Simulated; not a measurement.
**KBr: response at fixed volumes**

Program: an electronic-structure code. Level of theory: DFT PBEsol, scalar-relativistic, plane waves, PAW. These are calculated values, not measurements.

### Step 1. Starting point

Symmetry: Fm-3m, No. 225, cubic system. Conventional cell: a = 6.680 Å, b = 6.680 Å, c = 6.680 Å, α = 90.00°, β = 90.00°, γ = 90.00°. K (site symmetry m-3m) is surrounded by 6 Br at 3.34 Å. Br (site symmetry m-3m) has 6 K at 3.34 Å as nearest neighbours.

As a file:

```cif
data_structure
_symmetry_space_group_name_H-M 'P 1'
_symmetry_Int_Tables_number 1
_cell_length_a 4.7235
_cell_length_b 4.7235
_cell_length_c 4.7235
_cell_angle_alpha 60.000
_cell_angle_beta 60.000
_cell_angle_gamma 60.000
_cell_volume 74.52
loop_
_atom_site_label
_atom_site_type_symbol
_atom_site_fract_x
_atom_site_fract_y
_atom_site_fract_z
_atom_site_occupancy
K1 K 0.00000 0.00000 0.00000 1
Br1 Br 0.50000 0.50000 0.50000 1
```

This is a trial structure built by rule; it need not be a known or stable form of this composition.

This is a trial structure, the rocksalt prototype, and another one may lie lower.

### Step 2. Seeking zero pressure, try 1

Contents of input.yaml:

```yaml
crystal:
  lattice:
    - [0.0, 3.34, 3.34]
    - [3.34, 0.0, 3.34]
    - [3.34, 3.34, 0.0]
  atoms:
    - { symbol: K, position: [0.0, 0.0, 0.0] }
    - { symbol: Br, position: [0.5, 0.5, 0.5] }
basis:
  ecutwfc: 420
kpoints:
  mp_grid: { grid: [4, 4, 4] }
hamiltonian:
  xc: pbesol
scf:
  occupations: { method: gaussian, width: 0.05 }
output:
  forces: true
  stress: true
  eigenvalues: true
```

On the command line:

```
dft run input.yaml --threads 1 --pin off --max-ram 1228MiB --backend cpu --events-out ev --progress --plain --runs-dir out
```

Q: Estimate wall time and peak memory on 1 thread of an Arm CPU, shared host.

About 1.5 s, with a peak of 0.33 GiB.
